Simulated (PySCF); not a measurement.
**wB97X-V/STO-3G run of SiH4 (silane)**

What is the energy change on altering one bond length of SiH4 (silane) at wB97X-V/STO-3G? Input form: a Python script.

The calculation is run with PySCF 2.14.0.

9 further runs of the same task are left out: 9 set aside as unsound or not needed.

**Experimental background.**

All values here are for the gas-phase molecule and come from reference works, so they suit general comparison rather than fine tests. The Si–H bond length is given as 1.480 ± 0.005 Å [3], with 1.479 Å [1] and 1.481 Å [2] beside it.

The vibrational fundamentals include the symmetric stretch ν₁ (a₁) at 2187.0 cm⁻¹, the antisymmetric stretch ν₃ (t₂) at 2190.6 cm⁻¹ and the bend ν₄ (t₂) at 914.2 cm⁻¹ [7]. Anharmonicity puts the observed stretches roughly 80 cm⁻¹ below harmonic frequencies, far more than the gap between the two.

The standard enthalpy of formation of the gas is 34.3 kJ/mol [4]; another compilation gives 8.2 kcal/mol at 298.15 K [6], which is the same value within rounding. Relative to a static reaction energy from solid silicon and H₂, zero-point motion raises the enthalpy by about 20 kJ/mol, and thermal terms at room temperature lower it by about 10 kJ/mol.

The first ionisation energy is 11.00 ± 0.02 eV [10]. This corresponds to the adiabatic threshold; vertical ionisation lies more than 1 eV higher, because the cation distorts strongly from the tetrahedral shape.

For the Si 2p core level, Rydberg series limits in soft X-ray absorption lie at 107.2 eV (2p₃/₂) and 107.8 eV (2p₁/₂) [9]. The difference of 0.6 eV is the spin-orbit splitting. Photoelectron spectroscopy gives a Si 2p binding energy of 107.1 eV [12], slightly below both limits.

Gas-kinetic measurements give Arrhenius activation energies for hydrogen abstraction. For attack by CF₃ they are 4.9 kcal/mol with SiH₄ and 6.0 kcal/mol with SiD₄; for CH₃ they are 6.9 and 8.2 kcal/mol [8]. Deuteration thus raises the activation energy by 1.1 and 1.3 kcal/mol, in the direction expected from the lower zero-point energy of the Si–D bond. These are fitted rate parameters, not classical barrier heights.

The remaining values are less secure. The bend ν₂ (e) is listed at 974.6 cm⁻¹ [7], a little above the usual value of about 970 cm⁻¹. Stretching frequencies of 2180 cm⁻¹ (symmetric) and 2183 cm⁻¹ (antisymmetric) [1] are old and several cm⁻¹ too low. A formation enthalpy of 30.54 kJ/mol [5] is likewise an older figure, below the now usual 34 kJ/mol. The average dipole polarizability of 5.44 × 10⁻²⁴ cm³ [11] is unusually high, the usual value being about 4.8 × 10⁻²⁴ cm³.

Sources

[1] a printed reference work, on XH stretching frequencies of simple hydrides
[2] a printed reference work, on equilibrium geometries of small hydride molecules
[3] a printed reference work, on bond lengths and angles of inorganic molecules
[4] a printed reference work, on standard thermodynamic data of inorganic substances
[5] a printed reference work, on standard thermochemical data of inorganic and organic substances
[6] a printed reference work, on standard thermochemical properties of inorganic compounds
[7] a printed reference work, on vibrational frequencies of small polyatomic molecules
[8] a printed reference work, on gas-phase hydrogen abstraction by radicals from silanes
[9] a printed reference work, on synchrotron absorption and photoionization spectroscopy of molecules
[10] a printed reference work, on ionisation energies of gas-phase atoms and small molecules
[11] a printed reference work, on average electric dipole polarizabilities of molecules
[12] a printed reference work, on core-level binding energies from photoelectron spectroscopy

The runs below aren't set against these values.

## Step 1: The molecule

SiH4 has 5 atoms, charge 0, and is taken as a singlet. SMILES: `[SiH4]`. The coordinates come from a PBE0-D4/def2-TZVP relaxation.

Bond lengths: Si1–H2 1.485 Å, Si1–H3 1.485 Å, Si1–H4 1.485 Å, Si1–H5 1.485 Å. Angles: H2–Si1–H3 109.5°, H2–Si1–H4 109.5°, H2–Si1–H5 109.5°, H3–Si1–H4 109.5°, H3–Si1–H5 109.5°, H4–Si1–H5 109.5°.

## Step 2: The energy at wB97X-V/STO-3G

Input file mol.xyz:

```xyz
5
H4Si
Si     0.000000     0.000000    -0.000100
H      0.967600    -0.688400     0.890900
H     -1.331000     0.044900     0.656000
H     -0.105100    -0.740300    -1.282600
H      0.468500     1.383800    -0.264200
```

Input file job.py:

```python
from pyscf import gto, dft

mol = gto.M(
    atom='mol.xyz',
    charge=0,
    max_memory=1860,
    basis='sto-3g',
    verbose=3,
)

ks = dft.RKS(mol, xc='wb97x-v')
ks.nlcgrids.level = 1
ks.grids.level = 5
ks.conv_tol = 1e-10
ks.kernel()
if not ks.converged:
    ks = ks.newton().run(ks.mo_coeff, ks.mo_occ)

e_tot = ks.e_tot
print('E = %.10f Eh' % e_tot)
```

Command:

```console
$ OMP_NUM_THREADS=1 python job.py
```

The log of the run:

```text
converged SCF energy = -288.472473922059
E = -288.4724739221 Eh
```

Run time: 9 s. Hardware: 1 thread of Arm Neoverse V1, shared host; peak memory 0.17 GiB.

## Step 3: The distorted shape at the same level

Input file input.py:

```python
from pyscf import gto, dft

molecule = gto.Mole()
molecule.atom = '''
Si      -0.093712      -0.276795       0.052727
H        0.873888      -0.965195       0.943727
H       -1.424712      -0.231895       0.708827
H       -0.198812      -1.017095      -1.229773
H        0.468500       1.383800      -0.264200
'''
molecule.max_memory = 1860
molecule.spin = 0
molecule.basis = 'sto-3g'
molecule.verbose = 3
molecule.build()

ks = dft.RKS(molecule)
ks.xc = 'wb97x-v'
ks.nlcgrids.level = 1
ks.grids.level = 5
ks.conv_tol = 1e-10
ks.kernel()
if not ks.converged:
    ks = ks.newton().run(ks.mo_coeff, ks.mo_occ)

e_final = ks.e_tot
print('E = %.10f Eh' % e_final)
```

Command:

```console
$ OMP_NUM_THREADS=1 python input.py
```

The log of the run:

```text
converged SCF energy = -288.43431456132
E = -288.4343145613 Eh
```

Wall time 8.7 s (1 thread of Arm Neoverse V1, shared host); peak memory 0.17 GiB.

## Step 4: Results

At wB97X-V/STO-3G:

```
                                                          quantity          value
                                         first shape: total energy  -288.47247 Eh
                                        first shape: dipole moment         0.00 D
                                          first shape: HOMO energy      -10.61 eV
                                          first shape: LUMO energy       11.35 eV
                                        first shape: HOMO–LUMO gap       21.96 eV
                                     distorted shape: total energy  -288.43431 Eh
                                    distorted shape: dipole moment         0.22 D
                                      distorted shape: HOMO energy       -9.40 eV
                                      distorted shape: LUMO energy        8.09 eV
                                    distorted shape: HOMO–LUMO gap       17.49 eV
energy change with the Si1–H5 bond stretched from 1.485 to 1.782 Å       1.038 eV
```

With the Si1–H5 bond stretched from 1.485 to 1.782 Å the energy rises by 1.04 eV (24 kcal/mol). The first shape isn't relaxed at this level, so the change isn't measured from a minimum. The minimal basis adds a large error of its own. Mulliken charges (first shape) run from -0.13 on H2 to +0.50 on Si1; they depend strongly on the basis.
